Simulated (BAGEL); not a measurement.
# CASPT2(11,8)/6-31G(d) (density fitting with cc-pvqz-jkfit, spherical functions) run of PO (Phosphorus monoxide)

What is the vertical ionisation energy of PO (Phosphorus monoxide) at CASPT2(11,8)/6-31G* (density fitting with cc-pvqz-jkfit, spherical functions)? 

The results are computed with BAGEL 1.2.2.

2 further runs of the same task are left out: 2 set aside as unsound or not needed.

**Experimental background.**

Q: How long is the bond?
A: Ultraviolet spectroscopy gives an equilibrium length $r_e = 1.4759$ Å [6]. An older compiled distance is $147.4$ pm [5]. Another old value, $1.449$ Å [4], is too short: it disagrees with the rotational constant below, whereas $1.4759$ Å fits it.

Q: What is the rotational constant?
A: For $^{31}\mathrm{P}^{16}\mathrm{O}$ in its $X\,^2\Pi$ ground state, the compiled $B_e$ is $0.7337$ cm$^{-1}$ [1].

Q: How far is the ground state split?
A: The two components of $X\,^2\Pi$ lie $223.8$ cm$^{-1}$ apart, an old value read from the heads of electronic bands [8].

Q: How strongly does PO bind an electron?
A: Compiled electron affinities of the neutral radical are $1.092$ eV [3] and $1.11$ eV [2], the latter being the older value. Spin-orbit coupling lowers neutral PO by half the doublet splitting, so a calculation without it overestimates the affinity by roughly $0.01$ eV on this account.

Q: How strong is the bond?
A: The compiled bond energy is $141$ kcal/mol [7]. Zero-point vibration takes up roughly $2$ kcal/mol of the well depth, so a static calculation should give a larger figure than a dissociation energy counted from the lowest vibrational level.

Sources

[1] a printed reference work, on spectroscopic constants of diatomic molecules
[2] a printed reference work, on molecular dipole moments, polarizabilities and electron affinities
[3] a printed reference work, on electron affinities of atoms and small molecules
[4] a printed reference work, on dissociation energies and lengths of chemical bonds
[5] a printed reference work, on bond energies and lengths of gaseous monoxides
[6] a printed reference work, on gas-phase molecular structures of inorganic molecules
[7] a printed reference work, on lone pairs, electronegativity and diatomic bond energies
[8] a printed reference work, on spectroscopic constants of diatomic molecules

The runs below aren't set against these values.

### Step 1. The molecule

PO has 2 atoms, charge 0, and is taken as a doublet. SMILES: `O=[P]`. The shape is that of a PBE0-D4/def2-TZVP optimisation.

Bond lengths: O1–P2 1.474 Å.

### Step 2. A single-point energy at CASPT2(11,8)/6-31G(d) (density fitting with cc-pvqz-jkfit, spherical functions)

The input, caspt2.json:

```json
{ "bagel" : [

{
  "title" : "molecule",
  "basis" : "6-31gs.json",
  "df_basis" : "cc-pvqz-jkfit",
  "angstrom" : "true",
  "geometry" : [
    { "atom" : "O", "xyz" : [    0.000000,    0.000000,   -0.009450 ] },
    { "atom" : "P", "xyz" : [    0.000000,    0.000000,    1.464540 ] }
  ]
},
{ "title" : "hf", "charge" : 1 },
{ "title" : "casscf", "nstate" : 1, "nact" : 8, "nclosed" : 6, "charge" : 0, "nspin" : 1, "maxiter" : 200, "natocc" : "true" },
{ "title" : "print", "file" : "orbitals.molden", "orbitals" : "true" },
{ "title" : "smith", "method" : "caspt2", "ms" : "true", "xms" : "true", "sssr" : "true", "shift" : 0.0, "ncore" : 6 }

]}
```

The basis set 6-31G* is read from a file made from the Basis Set Exchange's data (not shown).

Command:

```console
$ BAGEL_NUM_THREADS=1 BAGEL caspt2.json > caspt2.out
```

Log:

```text
* using 1 threads per process

  ===============================================================
  ===============================================================

  *** Geometry ***

  { "atom" : "O", "xyz" : [      0.000000,      0.000000,     -0.017858 ] },
  { "atom" : "P", "xyz" : [      0.000000,      0.000000,      2.767579 ] },

  Number of auxiliary basis functions:      254

  Since a DF basis is specified, we compute 2- and 3-index integrals:
    o Being stored without compression. Storage requirement is 0.002 GB

  Number of basis functions:       32
  Number of electrons      :       23

    * METHOD: MOLECULE                             0.04

  *** RHF ***

  === Nuclear Repulsion ===
    43.0812049474

      * DIIS with orbital gradients will be used.

  === RHF iteration (6-31gs.json) ===
      0       -415.01457011          0.05073723           0.00
      1       -414.85928969          0.07368314           0.00
      2       -415.24261243          0.00227121           0.00
      3       -415.24355038          0.00064736           0.00
      4       -415.24361863          0.00014651           0.00
      5       -415.24362068          0.00001401           0.00
      6       -415.24362072          0.00000505           0.00
      7       -415.24362073          0.00000187           0.00
      8       -415.24362073          0.00000057           0.00
      9       -415.24362073          0.00000014           0.00
     10       -415.24362073          0.00000001           0.00
    * SCF iteration converged.

    * Permanent dipole moment:
           (   -0.000000,     0.000000,    -1.642907) a.u.

    * METHOD: HF                                   0.08

  ---------------------------
      CASSCF calculation
  ---------------------------

    * nstate   :      1
    * nclosed  :      6
    * nact     :      8
    * nvirt    :     18
  === CASSCF iteration (6-31gs.json) ===

    * Using the second-order algorithm

      0  0      -415.57590847     2.47e-02      0.02

      1  0      -415.62082499     5.12e-03      0.04

      2  0      -415.63023514     1.93e-03      0.04

[... 31 lines of this table left out ...]

     19  0      -415.63268898     6.04e-09      0.04

    * Second-order optimization converged. *

     guess   0:   closed 11111...             open .....1..

  === FCI iteration ===

      0  0      -415.53564989     1.06e-02      0.00
      1  0      -415.62072904     4.20e-03      0.00
      2  0      -415.63097761     1.49e-03      0.00
      3  0      -415.63256308     4.02e-04      0.00
      4  0      -415.63267561     1.25e-04      0.00
      5  0      -415.63268772     3.77e-05      0.00
[... 9 lines of this table left out ...]
     15  0      -415.63268898     1.35e-10      0.00
     16  0 *    -415.63268898     3.42e-11      0.00

     * ci vector, state   0, <S^2> = 0.7500
       22222a..    -0.9691721069
       2222.a2.    -0.1417397981
       22a2b2a.     0.0917821141
       22a2a2b.     0.0688923475
       222.2a.2    -0.0634156808
       222baaba     0.0596130894
       222abaab     0.0589882183
       22ab22.a    -0.0514659425

    * METHOD: CASSCF                               0.84

    * METHOD: PRINT                                0.00

  === SMITH program ===

    * freezing 6 orbitals

    * Approximate memory requirement for SMITH calulation per MPI process:
      o Storage requirement for T-amplitude, lambda, and residual is 0.00 GB
      o Storage requirement for MO integrals is 0.00 GB
    * Calculating and saving rdm4f

    * Zeroth order energy : state  0       -7.4907314140

    * CASPT2 iteration is performed using redundant basis

      ---- iteration ----

        0    -0.18460275     0.01338504      0.05
        1    -0.18651461     0.00167814      0.05
        2    -0.18656838     0.00022755      0.05
        3    -0.18656911     0.00003470      0.05
        4    -0.18656914     0.00000506      0.05
        5    -0.18656914     0.00000078      0.05

      -------------------

    * CASPT2 energy : state  0     -415.8192581208
        reference weight              0.9406943726

    * METHOD: SMITH                                1.16

  ===============================================================
```

Wall time 2.2 s (1 thread of Arm Neoverse V1, shared host).

### Step 3. The singlet cation at the same level

The input, caspt2.json:

```json
{ "bagel": [

{
  "title": "molecule",
  "basis": "6-31gs.json",
  "df_basis": "cc-pvqz-jkfit",
  "angstrom": true,
  "geometry": [
    { "atom": "O", "xyz": [    0.000000,    0.000000,   -0.009450 ] },
    { "atom": "P", "xyz": [    0.000000,    0.000000,    1.464540 ] }
  ]
},
{
  "title": "hf",
  "charge": 1
},
{
  "title": "casscf",
  "nstate": 1,
  "nact": 8,
  "nclosed": 6,
  "charge": 1,
  "maxiter": 200,
  "natocc": true
},
{
  "title": "print",
  "file": "orbitals.molden",
  "orbitals": true
},
{
  "title": "smith",
  "method": "caspt2",
  "ms": true,
  "xms": true,
  "sssr": true,
  "shift": 0.0,
  "ncore": 6
}

]}
```

The basis set 6-31G* is read from a file made from the Basis Set Exchange's data (not shown).

Command:

```console
$ BAGEL_NUM_THREADS=1 BAGEL caspt2.json > caspt2.out
```

Log:

```text
* using 1 threads per process

  ===============================================================
  ===============================================================

  *** Geometry ***

  { "atom" : "O", "xyz" : [      0.000000,      0.000000,     -0.017858 ] },
  { "atom" : "P", "xyz" : [      0.000000,      0.000000,      2.767579 ] },

  Number of auxiliary basis functions:      254

  Since a DF basis is specified, we compute 2- and 3-index integrals:
    o Being stored without compression. Storage requirement is 0.002 GB

  Number of basis functions:       32
  Number of electrons      :       23

    * METHOD: MOLECULE                             0.04

  *** RHF ***

  === Nuclear Repulsion ===
    43.0812049474

      * DIIS with orbital gradients will be used.

  === RHF iteration (6-31gs.json) ===
      0       -415.01457011          0.05073723           0.00
      1       -414.85928969          0.07368314           0.00
      2       -415.24261243          0.00227121           0.00
      3       -415.24355038          0.00064736           0.00
      4       -415.24361863          0.00014651           0.00
      5       -415.24362068          0.00001401           0.00
      6       -415.24362072          0.00000505           0.00
      7       -415.24362073          0.00000187           0.00
      8       -415.24362073          0.00000057           0.00
      9       -415.24362073          0.00000014           0.00
     10       -415.24362073          0.00000001           0.00
    * SCF iteration converged.

    * Permanent dipole moment:
           (   -0.000000,     0.000000,    -1.642907) a.u.

    * METHOD: HF                                   0.08

  ---------------------------
      CASSCF calculation
  ---------------------------

    * nstate   :      1
    * nclosed  :      6
    * nact     :      8
    * nvirt    :     18
  === CASSCF iteration (6-31gs.json) ===

    * Using the second-order algorithm

      0  0      -415.32099859     1.46e-02      0.05

      1  0      -415.37664300     6.62e-03      0.06

      2  0      -415.39086950     2.15e-03      0.05

[... 29 lines of this table left out ...]

     18  0      -415.39378665     8.51e-09      0.05

    * Second-order optimization converged. *

     guess   0:   closed 11111...             open ........

  === FCI iteration ===

      0  0      -415.23785821     1.02e-02      0.00
      1  0      -415.37150223     4.36e-03      0.00
      2  0      -415.38985885     1.77e-03      0.00
      3  0      -415.39330294     5.91e-04      0.00
      4  0      -415.39373376     2.08e-04      0.00
      5  0      -415.39378377     4.76e-05      0.00
[... 9 lines of this table left out ...]
     15  0      -415.39378665     2.64e-10      0.00
     16  0 *    -415.39378665     9.63e-11      0.00

     * ci vector, state   0, <S^2> = -0.0000
       22222...    -0.9578677037
       2222.2..     0.1222326354
       222.2.2.     0.1222326354
       222abab.     0.0805135963
       222baba.     0.0805135963
       22.22..2     0.0597398733
       22b2ab.a     0.0536313990
       22a2ba.b     0.0536313990
       22ab2.ab     0.0536313990
       22ba2.ba     0.0536313990
       222bbaa.     0.0509934747
       222aabb.     0.0509934747

    * METHOD: CASSCF                               1.04

    * METHOD: PRINT                                0.00

  === SMITH program ===

    * freezing 6 orbitals

    * Approximate memory requirement for SMITH calulation per MPI process:
      o Storage requirement for T-amplitude, lambda, and residual is 0.00 GB
      o Storage requirement for MO integrals is 0.00 GB
    * Calculating and saving rdm4f

    * Zeroth order energy : state  0      -10.5139535933

    * CASPT2 iteration is performed using redundant basis

      ---- iteration ----

        0    -0.13835379     0.01355671      0.12
        1    -0.14045031     0.00195071      0.12
        2    -0.14050881     0.00027414      0.12
        3    -0.14050978     0.00004055      0.12
        4    -0.14050981     0.00000435      0.12
        5    -0.14050981     0.00000065      0.12

      -------------------

    * CASPT2 energy : state  0     -415.5342964588
        reference weight              0.9577018671

    * METHOD: SMITH                                1.69

  ===============================================================
```

Wall time 3 s (1 thread of Arm Neoverse V1, shared host); peak memory 0.2 GiB.

### Step 4. Outcome

Level: CASPT2(11,8)/6-31G* (density fitting with cc-pvqz-jkfit, spherical functions), 6 core orbitals frozen.

| quantity | value |
| --- | --- |
| doublet PO: total energy | -415.81926 Eh |
| singlet cation: total energy | -415.53430 Eh |
| vertical ionisation energy (to the singlet cation) | 7.754 eV |

**Reading.** The vertical ionisation energy comes to 7.75 eV (748 kJ/mol). 
